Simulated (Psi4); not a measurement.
**A workflow on CH6Si (methylsilane)**

Aim: a structure relaxation (HF-3c/MINIX), then vibrational wavenumbers (HF-3c/MINIX), then a single-point energy (CCSD(T)/cc-pVDZ) of CH6Si (methylsilane). 

Program for the calculation: Psi4 1.11.

**What is known from experiment.**

Methylsilane is a symmetric rotor whose threefold axis runs along the C–Si bond. A compilation of rotational spectroscopy gives the rotational constant B, perpendicular to that axis, as 10968.96 MHz [5]. The compiled C–Si bond length is 1.867 Å [4], and the compiled electric dipole moment of the gas-phase molecule is 0.735 D [1].

The gas-phase heat of formation from the elements is listed as −8.0 kcal/mol, a compiled experimental value [3]. For breaking one Si–H bond to give CH₃SiH₂ and H, a reference work lists an enthalpy of 374.9 kJ/mol at 298 K [6]; this is an older value, and later work puts it higher. Zero-point energy, only partly offset by thermal terms, places this enthalpy roughly 20 kJ/mol below the static bond energy.

Fragmentation on ionization was studied in the gas phase by electron impact with the retarding potential difference method. The compiled appearance energies are 11.45 ± 0.05 eV for CH₄Si⁺, formed with loss of H₂, 11.80 ± 0.05 eV for CH₅Si⁺, formed with loss of H, and 14.05 ± 0.05 eV for CH₃Si⁺, formed with loss of H₂ and H [2]. Among these three channels, loss of H₂ thus opens first, 0.35 eV below loss of a hydrogen atom. These energies are onsets of ion formation, not adiabatic reaction energies.

Sources

[1] a printed reference work, on gas-phase electric dipole moments of small molecules
[2] a printed reference work, on ionization and appearance potentials of silicon compounds
[3] a printed reference work, on calculated and experimental heats of formation of molecules
[4] a printed reference work, on pi bonding and geometry of small molecules
[5] a printed reference work, on rotational energy levels of symmetric rotor molecules
[6] a printed reference work, on bond dissociation energies of polyatomic molecules

The runs below aren't set against these values.

### 1 The structure to begin with

The species is CH6Si (8 atoms), meant as a singlet with charge 0. SMILES: `C[SiH3]`. The shape is that of a PBE0-D4/def2-TZVP optimisation. The run starts from this shape.

Bond lengths: C1–Si2 1.871 Å, C1–H3 1.092 Å, C1–H4 1.092 Å, C1–H5 1.092 Å, Si2–H6 1.488 Å, Si2–H7 1.488 Å, Si2–H8 1.488 Å. Some angles: C1–Si2–H6 110.7°, C1–Si2–H7 110.7°, C1–Si2–H8 110.7°, Si2–C1–H3 110.8°, Si2–C1–H4 110.8°, Si2–C1–H5 110.8°, H6–Si2–H7 108.2°, H6–Si2–H8 108.2°, H7–Si2–H8 108.2°, H3–C1–H4 108.1°.

### 2 A structure relaxation at HF-3c/MINIX (density fitting) (run 1)

Input file ch6si.py:

```python
import psi4

psi4.set_memory(1600000000)
psi4.set_num_threads(1)
psi4.set_output_file('psi4.out', False)

mol = psi4.geometry("""
0 1
C     -0.181500     0.239740    -0.940300
Si     0.162420    -0.214550     0.841500
H     -1.240470     0.112510    -1.175580
H      0.395470    -0.391420    -1.619800
H      0.086600     1.280720    -1.133860
H     -0.624960     0.646220     1.765390
H      1.605560    -0.040010     1.159870
H     -0.203110    -1.633210     1.102780
""")

psi4.set_options({
    'geom_maxiter': 60,
})

E, wfn = psi4.optimize("hf-3c", molecule=mol, return_wfn=True)
print(f'total energy {E:.8f} hartree = {E * 27.211386:.5f} eV')
mol.save_xyz_file('final.xyz', False)
```

Run with:

```console
python ch6si.py
```

psi4.out:

```text
Psi4 1.11 release

gradient() will perform analytic gradient computation.

   => Loading Basis Set <=

    Name: MINIX
    Role: ORBITAL
    Keyword: BASIS

   => HF3C: Empirical Dispersion <=

        s6 =       1.000000
        s8 =       0.877700
        a1 =       0.417100
        a2 =       2.914900

         ---------------------------------------------------------
                                   SCF
                              RHF Reference
                        1 Threads,   1525 MiB Core
         ---------------------------------------------------------

  ==> Geometry <==

    Molecular point group: c1
    Full point group: C1

    Geometry (in Angstrom), charge = 0, multiplicity = 1:

       Center              X                  Y                   Z               Mass
    ------------   -----------------  -----------------  -----------------  -----------------
         C           -0.233326398756     0.308203522080    -1.208824897742    12.000000000000
         SI           0.110593601244    -0.146086477920     0.572975102258    27.976926534650
         H           -1.292296398756     0.180973522080    -1.444104897742     1.007825032230
[... 4 lines of this table left out ...]
         H           -0.254936398756    -1.564746477920     0.834255102258     1.007825032230

  Running in c1 symmetry.

  Rotational constants: A =      1.87092  B =      0.36564  C =      0.36564 [cm^-1]
  Rotational constants: A =  56088.73715  B =  10961.66602  C =  10961.65966 [MHz]
  Nuclear repulsion =   62.848655984179004

  Charge       = 0
  Multiplicity = 1
  Electrons    = 26
  Nalpha       = 13
  Nbeta        = 13

  ==> Algorithm <==

  SCF Algorithm Type is DF.
  DIIS enabled.
  MOM disabled.
  Fractional occupation disabled.
  Guess Type is SAD.
  Energy threshold   = 1.00e-08
  Density threshold  = 1.00e-08
  Integral threshold = 1.00e-12

  ==> Primary Basis <==

  Basis Set: MINIX
    Blend: MINIX
    Number of shells: 15
    Number of basis functions: 25
    Number of Cartesian functions: 26
    Spherical Harmonics?: true
    Max angular momentum: 2

   => Loading Basis Set <=

    Name: (MINIX AUX)
    Role: JKFIT
    Keyword: DF_BASIS_SCF

  ==> Integral Setup <==

  DFHelper Memory: AOs need 0.002 GiB; user supplied 1.118 GiB.
  SCF_SUBTYPE=INCORE selected. In-core MEM_DF algorithm will be used.
  Using in-core AOs.

  ==> MemDFJK: Density-Fitted J/K Matrices <==

    J tasked:                   Yes
    K tasked:                   Yes
    wK tasked:                   No
    Memory [MiB]:              1144
    Algorithm:                 Core
    Schwarz Cutoff:           1E-12
    Mask sparsity (%):       0.3200
    Fitting Condition:        1E-10

   => Auxiliary Basis Set <=

  Basis Set: (MINIX AUX)
    Blend: DEF2-UNIVERSAL-JKFIT
    Number of shells: 99
    Number of basis functions: 311
    Number of Cartesian functions: 364
    Spherical Harmonics?: true
    Max angular momentum: 4

  Minimum eigenvalue in the overlap matrix is 1.9948960927E-01.
  Reciprocal condition number of the overlap matrix is 8.3345297904E-02.
    Using symmetric orthogonalization.

  ==> Pre-Iterations <==

  SCF Guess: Superposition of Atomic Densities via on-the-fly atomic UHF (no occupation information).

   -------------------------
    Irrep   Nso     Nmo
   -------------------------
     A         25      25
   -------------------------
    Total      25      25
   -------------------------

  ==> Iterations <==

                           Total Energy        Delta E     RMS |[F,P]|

   @DF-RHF iter SAD:  -326.57859920825723   -3.26579e+02   0.00000e+00
   @DF-RHF iter   1:  -328.49559145487189   -1.91699e+00   3.82813e-03 ADIIS/DIIS
   @DF-RHF iter   2:  -328.50613923759380   -1.05478e-02   1.14110e-03 ADIIS/DIIS
   @DF-RHF iter   3:  -328.50715951703990   -1.02028e-03   1.74767e-04 ADIIS/DIIS
   @DF-RHF iter   4:  -328.50717852364534   -1.90066e-05   3.00408e-05 DIIS
   @DF-RHF iter   5:  -328.50717927871710   -7.55072e-07   5.81139e-06 DIIS
   @DF-RHF iter   6:  -328.50717930830393   -2.95868e-08   6.31736e-07 DIIS
   @DF-RHF iter   7:  -328.50717930861822   -3.14287e-10   8.23554e-08 DIIS
   @DF-RHF iter   8:  -328.50717930862390   -5.68434e-12   7.83555e-09 DIIS
  Energy and wave function converged.

  ==> Post-Iterations <==

    Orbital Energies [Eh]
    ---------------------

    Doubly Occupied:

       1A    -68.274233     2A    -11.111853     3A     -6.075678
       4A     -4.151419     5A     -4.151310     6A     -4.151310
       7A     -0.937331     8A     -0.684822     9A     -0.557368
      10A     -0.557366    11A     -0.454012    12A     -0.454012
      13A     -0.446446

    Virtual:

      14A      0.336690    15A      0.372439    16A      0.372441
      17A      0.514342    18A      0.590515    19A      0.590517
      20A      0.776695    21A      0.817598    22A      0.817607
      23A      1.108633    24A      1.116322    25A      1.116325

    Final Occupation by Irrep:
              A
    DOCC [    13 ]
    NA   [    13 ]
    NB   [    13 ]

  @DF-RHF Final Energy:  -328.50717930862390

   => Energetics <=

    Nuclear Repulsion Energy =             62.8486559841790040
    One-Electron Energy =                -578.7249832881723250
    Two-Electron Energy =                 187.3553325116415067
    Total Energy =                       -328.5071793086239040

Computation Completed

Properties will be evaluated at   0.000000,   0.000000,   0.000000 [a0]

Properties computed using the SCF density matrix

 Multipole Moments:

[... 5 lines left out ...]
 Dipole X            :          0.2378160           -0.2712066           -0.0333906
 Dipole Y            :         -0.3141809            0.3582950            0.0441141
 Dipole Z            :          1.2322763           -1.4052898           -0.1730135
[... 104 lines left out ...]
	                                 ==> Convergence Check <==
[... 1 line left out ...]
	Measures of convergence in internal coordinates in au.
[... 4 lines left out ...]
	   Step    Total Energy     Delta E     Max Force     RMS Force      Max Disp      RMS Disp   ~
[... 1 line left out ...]
	  Convergence Criteria     1.00e-06 *    3.00e-04 *             o    1.20e-03 *             o~
[... 101 lines left out ...]
                           Total Energy        Delta E     RMS |[F,P]|
[... 1 line left out ...]
   @DF-RHF iter   0:  -328.52172266138024   -3.28522e+02   3.13445e-03
   @DF-RHF iter   1:  -328.50776902757315    1.39536e-02   1.20220e-04 ADIIS/DIIS
   @DF-RHF iter   2:  -328.50777596309007   -6.93552e-06   2.38865e-05 DIIS
   @DF-RHF iter   3:  -328.50777633305887   -3.69969e-07   7.23083e-06 DIIS
   @DF-RHF iter   4:  -328.50777636560611   -3.25472e-08   1.19297e-06 DIIS
   @DF-RHF iter   5:  -328.50777636693175   -1.32565e-09   2.15398e-07 DIIS
   @DF-RHF iter   6:  -328.50777636696961   -3.78577e-11   2.38899e-08 DIIS
   @DF-RHF iter   7:  -328.50777636697001   -3.97904e-13   2.47795e-09 DIIS
  Energy and wave function converged.
[... 3 lines left out ...]
    Final Occupation by Irrep:
[... 5 lines left out ...]
  @DF-RHF Final Energy:  -328.50777636697001
[... 3 lines left out ...]
    Nuclear Repulsion Energy =             62.4602792869921402
    One-Electron Energy =                -577.9055494693592436
    Two-Electron Energy =                 186.9235319984713612
    Total Energy =                       -328.5077763669700062
[... 14 lines left out ...]
 Dipole X            :          0.2560104           -0.2839094           -0.0278990
 Dipole Y            :         -0.3381915            0.3750429            0.0368514
 Dipole Z            :          1.3264351           -1.4709737           -0.1445385
[... 83 lines left out ...]
	                                 ==> Convergence Check <==
[... 1 line left out ...]
	Measures of convergence in internal coordinates in au.
[... 4 lines left out ...]
	   Step    Total Energy     Delta E     Max Force     RMS Force      Max Disp      RMS Disp
[... 1 line left out ...]
	  Convergence Criteria     1.00e-06 *    3.00e-04 *             o    1.20e-03 *             o
[... 70 lines left out ...]
                           Total Energy        Delta E     RMS |[F,P]|
[... 1 line left out ...]
   @DF-RHF iter   0:  -328.50405858521935   -3.28504e+02   5.21026e-04
   @DF-RHF iter   1:  -328.50783983690900   -3.78125e-03   3.28711e-05 DIIS
   @DF-RHF iter   2:  -328.50784027641026   -4.39501e-07   7.62799e-06 DIIS
   @DF-RHF iter   3:  -328.50784030246763   -2.60574e-08   1.69348e-06 DIIS
   @DF-RHF iter   4:  -328.50784030437211   -1.90448e-09   2.56229e-07 DIIS
   @DF-RHF iter   5:  -328.50784030442844   -5.63318e-11   3.44680e-08 DIIS
   @DF-RHF iter   6:  -328.50784030442946   -1.02318e-12   4.74930e-09 DIIS
  Energy and wave function converged.
[... 1 line left out ...]
  ==> Post-Iterations <==

    Orbital Energies [Eh]
    ---------------------

    Doubly Occupied:

       1A    -68.275901     2A    -11.111954     3A     -6.077170
       4A     -4.152864     5A     -4.152864     6A     -4.152776
       7A     -0.937320     8A     -0.687462     9A     -0.557254
      10A     -0.557254    11A     -0.457220    12A     -0.457220
      13A     -0.443951

    Virtual:

      14A      0.328651    15A      0.372562    16A      0.372562
      17A      0.509841    18A      0.595127    19A      0.595127
      20A      0.795997    21A      0.818851    22A      0.818852
      23A      1.090047    24A      1.119825    25A      1.119825

    Final Occupation by Irrep:
              A
    DOCC [    13 ]
    NA   [    13 ]
    NB   [    13 ]

  @DF-RHF Final Energy:  -328.50784030442946

   => Energetics <=

    Nuclear Repulsion Energy =             62.4950004778848793
    One-Electron Energy =                -577.9910766362773984
    Two-Electron Energy =                 186.9743281357733053
    Total Energy =                       -328.5078403044294646

Computation Completed

Properties will be evaluated at   0.000000,   0.000000,   0.000000 [a0]

Properties computed using the SCF density matrix

 Multipole Moments:

 ------------------------------------------------------------------------------------
     Multipole            Electronic (a.u.)      Nuclear  (a.u.)        Total (a.u.)
 ------------------------------------------------------------------------------------

 L = 1.  Multiply by 2.5417464519 to convert [e a0] to [Debye]
 Dipole X            :          0.2558750           -0.2831547           -0.0272798
 Dipole Y            :         -0.3380029            0.3740373            0.0360345
 Dipole Z            :          1.3256973           -1.4670306           -0.1413333
 Magnitude           :                                                    0.1483839

 ------------------------------------------------------------------------------------

	total time  =          0 seconds =       0.00 minutes

         ------------------------------------------------------------
                                   SCF GRAD
         ------------------------------------------------------------

  ==> Geometry <==

    Molecular point group: c1
    Full point group: C1

    Geometry (in Angstrom), charge = 0, multiplicity = 1:

       Center              X                  Y                   Z               Mass
    ------------   -----------------  -----------------  -----------------  -----------------
         C           -0.236738234860     0.312715227621    -1.226511397915    12.000000000000
         SI           0.112517755031    -0.148628708055     0.582942100390    27.976926534650
         H           -1.285401256919     0.188879921515    -1.467424277621     1.007825032230
[... 4 lines of this table left out ...]
         H           -0.254849886970    -1.564015938100     0.834156891020     1.007825032230

  Nuclear repulsion =   62.495000477884879

   => Auxiliary Basis Set <=

  Basis Set: (MINIX AUX)
    Blend: DEF2-UNIVERSAL-JKFIT
    Number of shells: 99
    Number of basis functions: 311
    Number of Cartesian functions: 364
    Spherical Harmonics?: true
    Max angular momentum: 4

  -Total Gradient:
     Atom            X                  Y                   Z
    ------   -----------------  -----------------  -----------------
       1        0.000031703087    -0.000042199940     0.000165664363
       2       -0.000005543054     0.000007200508    -0.000028229888
       3       -0.000104212738     0.000007906681    -0.000092765417
[... 4 lines of this table left out ...]
       8       -0.000011944937    -0.000080090109     0.000046232694

	total time  =          1 seconds =       0.02 minutes

    			-----------------------------------------

    			 OPTKING 3.0: for geometry optimizations

    			        with contributions from

    			-----------------------------------------

	                            ===> Fragment 1 <==

	 Z (Atomic Numbers)          Masses                          Geom
	       6.000000            12.000000         -0.44737043  0.59094614 -2.31777063
	      14.000000            27.976927          0.21262774 -0.28086755  1.10160092
	       1.000000             1.007825         -2.42905634  0.35693132 -2.77302999
[... 4 lines of this table left out ...]
	       1.000000             1.007825         -0.48159649 -2.95556178  1.57632807

	 - Coordinate -           - BOHR/RAD -       - ANG/DEG -
	 R(1,2)           =         3.589952           1.899721
	 R(1,3)           =         2.046730           1.083083
	 R(1,4)           =         2.046730           1.083083
[... 24 lines of this table left out ...]
	 D(5,1,2,8)       =        -3.141462        -179.992526

	        --- Internal Coordinate Step in ANG or DEG, aJ/ANG or AJ/DEG ---
	-------------------------------------------------------------------------------
	           Coordinate      Previous         Force          Change          New
	           ----------      --------        ------          ------        ------
	               R(1,2)       1.89972       -0.00127       -0.00034       1.89938
	               R(1,3)       1.08308       -0.00099       -0.00020       1.08289
	               R(1,4)       1.08308       -0.00100       -0.00020       1.08289
[... 24 lines of this table left out ...]
	           D(5,1,2,8)    -179.99253       -0.00000       -0.00382    -179.99635
	-------------------------------------------------------------------------------

	                                 ==> Convergence Check <==

	Measures of convergence in internal coordinates in au.

	Criteria marked as inactive (o), active & met (*), and active & unmet ( ).

	----------------------------------------------------------------------------------------------
	   Step    Total Energy     Delta E     Max Force     RMS Force      Max Disp      RMS Disp
	----------------------------------------------------------------------------------------------
	  Convergence Criteria     1.00e-06 *    3.00e-04 *             o    1.20e-03 *             o
	----------------------------------------------------------------------------------------------
	     3    -328.50784030   -6.39e-05      1.54e-04 *    6.87e-05 o    6.37e-04 *    3.47e-04 o  ~
	----------------------------------------------------------------------------------------------

Next Geometry in Ang
	Fragment 1 (Ang)

	    C  -0.2367052630   0.3126722592  -1.2263434905
	   Si   0.1124890450  -0.1485897054   0.5827888665
	    H  -1.2852535090   0.1886783950  -1.4667933203
[... 4 lines of this table left out ...]
	    H  -0.2549719819  -1.5637527364   0.8335329443

    Final optimized geometry and variables:
    Molecular point group: c1
    Full point group: C1

    Geometry (in Angstrom), charge = 0, multiplicity = 1:

    C           -0.236738234860     0.312715227621    -1.226511397915
    SI           0.112517755031    -0.148628708055     0.582942100390
    H           -1.285401256919     0.188879921515    -1.467424277621
[... 4 lines of this table left out ...]
    H           -0.254849886970    -1.564015938100     0.834156891020

[set-up sections that repeat, and orbital energies of the middle runs, are left out above]
```

Standard output:

```text
Optimizer: Optimization complete!
total energy -328.50784030 hartree = -8939.15365 eV
```

Run time: 6.6 s. Hardware: 1 thread of AMD EPYC 7B13 (Zen 3), shared host; peak memory 0.21 GiB.

The path in brief:

```csv
step,energy from the first frame kept (eV),largest force (eV/Å)
0,0.0000,0.8727
1,-0.0162,0.1547
2,-0.0180,0.0089
```

After the run. Bond lengths: C1–Si2 1.900 Å, C1–H3 1.083 Å, C1–H4 1.083 Å, C1–H5 1.083 Å, Si2–H6 1.484 Å, Si2–H7 1.484 Å, Si2–H8 1.484 Å. Some angles: C1–Si2–H6 110.3°, C1–Si2–H7 110.3°, C1–Si2–H8 110.3°, Si2–C1–H3 111.2°, Si2–C1–H4 111.2°, Si2–C1–H5 111.2°, H6–Si2–H7 108.6°, H6–Si2–H8 108.6°, H7–Si2–H8 108.6°, H3–C1–H4 107.7°.

(Continued in part 2 of 2.)
